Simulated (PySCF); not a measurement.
# PF3 (SMILES FP(F)F): CCSD(T)/STO-6G

Aim: the vertical singlet–triplet gap of PF3 at CCSD(T)/STO-6G, from 2 runs. Input form: a Python script.

The calculation is run with PySCF 2.14.0.

32 further runs of the same task are left out: 15 that didn't finish, 17 set aside as unsound or not needed.

**Experimental background.**

These values describe the free PF₃ molecule in the gas phase, a pyramidal symmetric top, and all come from reference works. The rotational constant for the axes perpendicular to the symmetry axis (A = B) is 7819.9 MHz, compiled from rotational spectroscopy [5]. Another compilation gives 0.260847 cm⁻¹ [4], which on conversion agrees to about 0.1 MHz.

All four fundamentals appear in two compilations each. The symmetric stretch ν₁ (A₁) is put at 893.2 cm⁻¹ [2] and 892 cm⁻¹ [3], and the symmetric bend ν₂ (A₁) at 486.5 cm⁻¹ [2] and 487 cm⁻¹ [3]. The degenerate stretch ν₃ (E) is put at 858.4 cm⁻¹ [2] and 860 cm⁻¹ [1], and the degenerate bend ν₄ (E) at 345.6 cm⁻¹ [2] and 344 cm⁻¹ [1]. Within each pair the difference is below 2 cm⁻¹. Because these are observed fundamentals, harmonic wavenumbers calculated for the static molecule should lie higher, by roughly 10 cm⁻¹ for the stretches.

The dipole moment is given as 1.03 D [9] and 1.0 D [7]. For the geometry, one work gives a P–F length of 157 pm and an F–P–F angle of 97.7° [6]. Another gives a length of 1.56 Å, from gas electron diffraction or microwave work [8].

The first ionisation energy is 12.30 eV [13]. This matches the vertical energy usually reported for PF₃; the adiabatic energy is lower. The electron affinity is given as −1 eV [13], the negative sign meaning that the anion lies above the neutral molecule and a free electron.

The enthalpy of formation is less settled. The standard value for the gas is given as −958.4 kJ/mol [10], whereas other compilations have about −919 kJ/mol. A value of −944.8 kJ/mol, derived from the reaction of CaF₂ with PCl₃ [12], is 13.6 kJ/mol less negative than the first. An older value for the ideal gas, formed from the elements at 0 K, is −224.0 ± 0.9 kcal/mol [11]. Any comparison must use the same reference form of phosphorus, since red phosphorus lies below white by roughly 18 kJ/mol per mole of atoms.

Three geometric values are doubtful. A P–F length of 1.54 Å [7] is an old value and is short against the usual 1.57 Å. The accompanying F–P–F angle of 104° [7] is also old and is clearly too wide, the usual angle being about 97.8°. An angle of 96.9°, from gas electron diffraction or microwave work [8], is much closer but still slightly low, and later gas-phase work favours the larger angle.

Sources

[1] a printed reference work, on vibrational frequencies and rotational constants of small molecules
[2] a printed reference work, on vibrational frequencies of pyramidal inorganic molecules and ions
[3] a printed reference work, on rotational constants, vibrational frequencies and rotation barriers of molecules
[4] a printed reference work, on rotational constants and geometries of four-atomic molecules
[5] a printed reference work, on rotational energy levels of symmetric rotor molecules
[6] a printed reference work, on bonding and geometry of period 3 fluorides
[7] a printed reference work, on dipole moments and bond data of small molecules
[8] a printed reference work, on shapes of AB3 molecules and bond angles
[9] a printed reference work, on dielectric and dipole properties of inorganic substances
[10] a printed reference work, on standard thermodynamic properties of inorganic substances
[11] a printed reference work, on enthalpies of formation of small gas molecules
[12] a printed reference work, on thermochemistry and electrode potentials of phosphorus compounds
[13] a printed reference work, on absolute electronegativity and hardness of atoms and ligands

The runs below aren't set against these values.

## 1. The molecule

PF3 has 4 atoms, charge 0, and is taken as a singlet. SMILES: `FP(F)F`. The coordinates come from a GFN2-xTB relaxation.

Bond lengths: P1–F2 1.597 Å, P1–F3 1.598 Å, P1–F4 1.598 Å. Angles: F2–P1–F3 94.0°, F2–P1–F4 93.9°, F3–P1–F4 94.0°.

## 2. The energy at CCSD(T)/STO-6G

File run.py:

```python
# PF3
from pyscf import gto, cc

mol = gto.Mole()
mol.atom = '''
P   -0.004630   0.005090   0.642290
F    1.349610  -0.029560  -0.203150
F   -0.648490   1.180250  -0.228190
F   -0.696500  -1.155780  -0.210950
'''
mol.basis = 'sto-6g'
mol.max_memory = 1860
mol.verbose = 3
mol.build()

hf = mol.RHF()
hf.conv_tol = 1e-10
hf.kernel()
if not hf.converged:
    hf = hf.newton().run(hf.mo_coeff, hf.mo_occ)

mycc = cc.CCSD(hf, frozen=8)
mycc.kernel()
e_t = mycc.ccsd_t()
etot = mycc.e_tot + e_t
print('E(%s) = %.9f' % ('CCSD(T)', etot))
```

On the command line:

```console
$ OMP_NUM_THREADS=1 python run.py
```

What it wrote:

```text
converged SCF energy = -636.428843676875
E(CCSD) = -636.5264419640032  E_corr = -0.09759828712779481
CCSD(T) correction = -0.00498927691057988
E(CCSD(T)) = -636.531431241
```

Run time: 0.94 s. Hardware: 1 thread of Arm Neoverse V2, shared host; peak memory 0.12 GiB.

## 3. The triplet, same level

File input.py:

```python
from pyscf import gto, scf, cc

mol = gto.M(
    atom='P -0.004630 0.005090 0.642290; F 1.349610 -0.029560 -0.203150; F -0.648490 1.180250 -0.228190; F -0.696500 -1.155780 -0.210950',
    basis='sto-6g',
    spin=2,
    charge=0,
    max_memory=1860,
    verbose=3,
)

calc0 = scf.UHF(mol)
calc0.conv_tol = 1e-10
calc0.kernel()
if not calc0.converged:
    calc0 = calc0.newton().run(calc0.mo_coeff, calc0.mo_occ)

mycc = cc.CCSD(calc0, frozen=8)
mycc.kernel()
e_t = mycc.ccsd_t()
etot = mycc.e_tot + e_t
print(f'total energy: {etot:.8f} hartree')
```

On the command line:

```console
$ OMP_NUM_THREADS=1 python input.py
```

What it wrote:

```text
WARN: HOMO 0.177485213684348 >= LUMO -0.351766434315176

converged SCF energy = -636.13426599411  <S^2> = 2.0110771  2S+1 = 3.0073757
E(UCCSD) = -636.2282348021261  E_corr = -0.09396880801636505
UCCSD(T) correction = -0.00642675134205297
total energy: -636.23466155 hartree
```

Wall time 1.1 s (1 thread of Arm Neoverse V2, shared host); peak memory 0.1 GiB.

## 4. What came out

Level: CCSD(T)/STO-6G, 8 core orbitals frozen.

| quantity | value |
| --- | --- |
| singlet: total energy | -636.53143 Eh |
| singlet: dipole moment (Hartree–Fock density) | 1.76 D |
| singlet: HOMO energy (Hartree–Fock orbitals) | -8.94 eV |
| singlet: LUMO energy (Hartree–Fock orbitals) | 10.70 eV |
| singlet: HOMO–LUMO gap (Hartree–Fock orbitals) | 19.63 eV |
| singlet: correlation energy (8 core orbitals frozen) | -102.6 mEh |
| singlet: (T) correction | -4.99 mEh |
| singlet: T1 diagnostic | 0.012 |
| triplet: total energy | -636.23466 Eh |
| triplet: dipole moment (Hartree–Fock density) | 1.85 D |
| triplet: HOMO energy (Hartree–Fock orbitals) (highest over α and β) | -1.04 eV |
| triplet: LUMO energy (Hartree–Fock orbitals) (lowest over α and β) | 3.00 eV |
| triplet: correlation energy (8 core orbitals frozen) | -100.4 mEh |
| triplet: (T) correction | -6.43 mEh |
| triplet: ⟨S²⟩ of the reference determinant | 2.011 |
| triplet: T1 diagnostic | 0.028 |
| vertical energy of the triplet above the singlet | 8.076 eV |

What this shows: At this shape the triplet lies 8.08 eV (779 kJ/mol) above the singlet. In a minimal basis such a difference can be off by several eV, whatever the method. Mulliken charges (singlet) of the mean-field density run from -0.32 on F2 to +0.95 on P1. The triples (singlet) make up 4.9 % of the correlation energy. The triples (triplet) make up 6.4 % of the correlation energy.
